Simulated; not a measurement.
# Sc (hcp): from the first guess to the electronic structure, part 2 of 2

What volume does Sc (hcp) take, and is it a metal or an insulator at this level? The pressure is brought towards zero step by step, and the electronic structure follows.

DFT PBE, scalar-relativistic, plane waves, PAW.

## (4) Bands and density of states at the final cell

Input file input.yaml:

```yaml
crystal:
  lattice:
    - [3.3188600316, 0.0, 0.0]
    - [-1.6594300158, 2.8742170989, 0.0]
    - [0.0, 0.0, 5.1600135351]
  atoms:
    - { symbol: Sc, position: [0.3333333333, 0.6666666667, 0.75] }
    - { symbol: Sc, position: [0.6666666667, 0.3333333333, 0.25] }
basis:
  ecutwfc: 420
  ecutrho_ratio: 4
kpoints:
  mp_grid: { grid: [14, 14, 8] }
  band_path:
    path:
      - [[0.0, 0.0, 0.0], [0.5, 0.0, 0.0], [0.33333333, 0.33333333, 0.0], [0.0, 0.0, 0.0], [0.0, 0.0, 0.5], [0.5, 0.0, 0.5], [0.33333333, 0.33333333, 0.5], [0.0, 0.0, 0.5]]
      - [[0.5, 0.0, 0.5], [0.5, 0.0, 0.0]]
      - [[0.33333333, 0.33333333, 0.5], [0.33333333, 0.33333333, 0.0]]
    npoints: 14
hamiltonian:
  xc: pbe
scf:
  occupations: { method: gaussian, width: 0.05 }
  n_extra_bands: 13
output:
  forces: true
  stress: true
  eigenvalues: true
  populations: true
  dos: { projected: true, de: 0.02, nscf_kmesh: { grid: [21, 21, 12] } }
  bader: true
```

The log of the run:

```text
Warning: RAYON_NUM_THREADS=2 ignored (pool sized by the plan → 2); use --threads N
scf.n_extra_bands = 13 over 11 filled bands (N_el = 22.0): the run solves 24 bands
Engine: dft, aarch64-unknown-linux-gnu
Pseudopotentials: kind: paw
Pseudopotential: Sc, paw, valence charge 11, recommended cutoff 420 eV (normal), Sc.paw
Functional definition: PBE
  parameter kappa = 0.804
  parameter beta = 0.06672455060314922
  exchange = pbe_x(kappa = kappa, mu = beta*pi^2/3)
  correlation = pbe_c(beta = beta)
Crystal: 2 atoms, lattice volume = 49.222 Å³
Basis set: ecut = 420 eV, 965 PW (Γ), exchange–correlation on 48×48×72 points (8 copies of the dense FFT grid, shifted against one another)
Bands: 24, of which v1, the nominal top of the filled ones, is band 11 counted from 1 (10 counted from 0)
Symmetry: 24 space group operations
Space group: P63/mmc (ITA 194), of the structure as read, at distance tolerance 3.7e-5 Å
k-points: 120 of 1568
Non-local potential: Sc, projectors of the file, l = 0: 3, l = 1: 2, l = 2: 3, l = 3: 1
PAW form: soft (Blöchl's): semilocal exchange-correlation on the pseudo side does not see the compensation charge
PAW one-centre angular grid: Sc, 590 points (default); XC on 64 Gauss nodes
Initial density: superposition of atomic densities (neutral atoms: chi_scale 0, normalization atom), corrected by the library's trained network
Initial wavefunctions: pseudopotential atomic-orbital guess
Functional: x = pbe(κ = 0.804, μ = 0.2195149727645171), c = pbe(β = 0.06672455060314922)
SCF iter   1: F=—  HF=-4271.621348 eV  |F-HF|=—  |Δ(HF+E_count)|=         —  Δρ=2.07e-3  dr2=1.95e-3  ethr=1.77e-3  ⟨swp⟩=4.9  Hψ=11052  notcnv=0  defer=113
preconditioner: auto → none  [metal: Δε(μ)=0.004 eV  Ē_g=6.009 eV  σ=0.050 eV  W_gap=0.05  n_scr=8 (ndim 8)  ℏωp=13.0 eV  f_vac=0.000  D(μ)=3.74/eV (n_scr^D=36)  sad-step TF]
SCF iter   2: F=—  HF=-4271.620524 eV  |F-HF|=—  |Δ(HF+E_count)|=   8.23e-4  Δρ=1.31e-3  dr2=9.34e-4  ethr=8.85e-6  ⟨swp⟩=1.0  Hψ=3840  notcnv=0  defer=274
SCF iter   3: F=—  HF=-4271.620494 eV  |F-HF|=—  |Δ(HF+E_count)|=   3.05e-5  Δρ=9.71e-5  dr2=4.57e-6  ethr=4.24e-6  ⟨swp⟩=2.0  Hψ=2654  notcnv=0  defer=274
SCF iter   4: F=—  HF=-4271.620447 eV  |F-HF|=—  |Δ(HF+E_count)|=   4.63e-5  Δρ=2.51e-5  dr2=1.47e-7  ethr=2.08e-8  ⟨swp⟩=2.0  Hψ=2712  notcnv=0  defer=274
iter 5 did not close the SCF: its close was put off for the readings that it lacked (scf_convergence_deferred on its scf_iter line)
SCF iter   5: F=-4271.620447 eV  HF=-4271.620447 eV  |F-HF|=4.80e-10  |Δ(HF+E_count)|=   3.06e-8  Δρ=1.78e-6  dr2=8.71e-10  ethr=6.69e-10  ⟨swp⟩=2.3  Hψ=3298  notcnv=0  defer=274
SCF iter   6: F=-4271.620447 eV  HF=-4271.620447 eV  |F-HF|=6.37e-12  |Δ(HF+E_count)|=  5.84e-10  Δρ=2.62e-7  dr2=1.69e-11  ethr=3.96e-12  ⟨swp⟩=4.7  Hψ=10546  notcnv=0
SCF 1 converged in 6 iterations: F = -4271.620447 eV  dr2 = 1.69e-11
NSCF: frozen V_eff on 129 k-points
NSCF: frozen V_eff on 336 k-points
SCF converged after 6 iterations
Free energy (F): -4271.620447 eV
Harris-Foulkes:  -4271.620447 eV  (|F-HF|=6.37e-12)
Internal energy: -4271.615809 eV  (E = F + TS)
E sigma→0 (E₀):  -4271.618128 eV
Entropy (-TS):   -0.004639 eV (-2.319 meV/atom)
Fermi energy:    9.277348 eV
--- Per-component energies (eV) ---
  E_band       = -337.095498
  E_kinetic    = 520.607213
  E_local      = -1685.857239  (includes V_loc(G=0)·N_el)
  E_nonlocal   = 166.446341
  E_hartree    = 575.638601
  E_xc         = -208.084028
  E_vxc        = -257.521855  (∫ρ·V_xc dr)
  E_paw        = -1910.941903  (= ΣΔE_a)
  E_vpaw       = -232.047268  (= ΣTr[D̂ρ^β])
  E_aug_tail   = 0.000020  (compensation charges beyond the density's cutoff)
  E_ewald      = -1729.424814
  E_smearing   = -0.004639  (= −TS)
  E_closure    = -0.000000  (closes the sum)
  Σ components = -4271.620447   (vs F -4271.620447, Δ=0.00e0)
--- Forces (eV/Å), atoms counted from 1 ---
  atom   1  Sc    -0.00000000     0.00000000     0.00000000
  atom   2  Sc    -0.00000000    -0.00000000     0.00000000
  max |Σ_I F_I| component: 5.55e-17 eV/Å
--- Stress (GPa, compression-positive) ---
       -0.000661       0.000000       0.000000
        0.000000      -0.000661      -0.000000
        0.000000      -0.000000      -0.005324
  P = ⅓ Tr σ = -0.0022 GPa (-0.022 kbar)
--- Band table (eV; the first three rows and the last of 120) ---
  k-point 0: bands = ["-40.1395", "-40.0676", "-18.9670", "-18.6248", "-18.6248", "-18.5572", "-18.5572", "-18.5276", "4.1480", "7.6431", "9.8973", "10.8649", "10.8649", "11.1361", "11.3176", "11.3176", "11.5798", "11.5798", "12.9231", "12.9231", "16.3717", "21.1428", "23.3568", "23.7078"]
  k-point 1: bands = ["-40.1368", "-40.0703", "-18.9508", "-18.6222", "-18.6222", "-18.5598", "-18.5598", "-18.5449", "4.2542", "7.4942", "9.8532", "10.8083", "10.8083", "11.0645", "11.2506", "11.2506", "11.7119", "11.7119", "12.9365", "12.9365", "16.7450", "21.0141", "23.0532", "23.7923"]
  k-point 2: bands = ["-40.1290", "-40.0782", "-18.9046", "-18.6149", "-18.6149", "-18.5940", "-18.5672", "-18.5672", "4.5657", "7.0490", "9.8443", "10.7294", "10.7294", "10.8636", "11.0907", "11.0907", "12.0051", "12.0051", "12.9337", "12.9337", "17.7230", "20.8004", "22.4387", "23.5717"]
  k-point 119: bands = ["-40.0677", "-40.0677", "-18.8790", "-18.8790", "-18.7630", "-18.7630", "-18.6017", "-18.6017", "8.7165", "8.7165", "9.2818", "9.2818", "9.5379", "9.5379", "11.6636", "11.6636", "12.8984", "12.8984", "14.8962", "14.8962", "16.4748", "16.4748", "17.0428", "17.0428"]
--- Löwdin populations: 2 sites ---
  site symbol       q [e]
     0     Sc     10.8700
     1     Sc     10.8700
  spilling = 0.011823 (of n_electrons = 22.000000)
--- Bader charges: 2 sites ---
  site symbol  charge [e]  shift [e] shared [e]
     0     Sc      0.1994     0.0000     0.0000
     1     Sc      0.1994     0.0000     0.0000
  maxima off the nuclei: 2, with 0.3988 electrons
  on the straight line to a nucleus their density falls by 1.8e-3 of itself; PAW files or a low cutoff
  can make one that falls by little (a run on other files and one at a higher cutoff tell): if they did, read the shared
  charge, to which what the maxima have on the atom's side is counted
  estimated error of the sums over rays = 5.7e-4 e
```

Run time: 15 s. Hardware: 2 threads of an Arm CPU, shared host; peak memory 0.47 GiB.

Result: volume 24.611 Å³/atom, pressure 0.00 GPa, a metal on this mesh.

Levels next to the Fermi level at the named points, in eV from the Fermi level:

```csv
point,filled,empty
Γ,-5.13 -1.63,0.62 1.59 1.59
M,-1.06 -0.67 -0.35,1.30 1.33 1.88
K,-0.72 -0.62 -0.49,1.02 1.02 2.12
A,-3.58 -3.58,0.98 0.98 1.50
L,-1.47 -1.47,0.06 0.06 1.27
H,-0.41 -0.14 -0.14,0.26 0.26 2.39
```

Where fewer filled levels are listed, no further ones lie within 9 eV under the Fermi level in the band file.

Bands that cross the Fermi level on the path (counted from 0), with the number of crossings: 10: 5, 11: 5.

States per cell in windows of 1 eV (zero at the Fermi level), total and by projection:

```csv
from,to,total,Sc 3d,Sc 4s
-7,-6,0.00,0.00,0.00
-6,-5,0.00,0.00,0.00
-5,-4,0.20,0.00,0.19
-4,-3,0.41,0.03,0.37
-3,-2,0.71,0.16,0.52
-2,-1,1.55,0.94,0.56
-1,0,2.94,2.54,0.20
0,1,2.61,2.26,0.09
1,2,5.04,4.63,0.13
2,3,2.54,2.48,0.02
3,4,5.21,5.03,0.11
4,5,1.78,1.18,0.30
5,6,0.89,0.25,0.21
```

The projection uses the shells of the potentials' files: it has no valence p orbitals on Sc, so such weight is missing from the shares.

## (5) What came out

This closing draws on all 2 parts. Changes of volume or cell count from the first structure of part 1.

| quantity | value |
| --- | --- |
| space group | P6_3/mmc (No. 194) |
| conventional cell | a = 3.319 Å, b = 3.319 Å, c = 5.160 Å, α = 90.00°, β = 90.00°, γ = 120.00° |
| volume | 24.611 Å³/atom |
| pressure | 0.00 GPa |
| gap | none (metal) |
| states at the Fermi level | about 3.3 (mean within 0.5 eV; 4.2 at the level itself) per eV per cell |

**Reading.** From the first run shown, the volume went from 25.03 to 24.61 Å³/atom (-1.7 %) in one relaxation, where the pressure is zero within 0.01 GPa. Bands cross the Fermi level, so it is a metal at this level; the largest share of the states at the Fermi level is Sc 3d (95 % of the projected weight). A measured lattice constant a of Sc is 3.31 Å (a printed reference work, data compilation); the calculated 3.319 Å misses it by +0.3 %. The calculation is for 0 K without zero-point motion. Against the measured lattice constant c of Sc, 5.274 Å (a printed reference work, data compilation), the calculated 5.160 Å is off by -2.2 %.
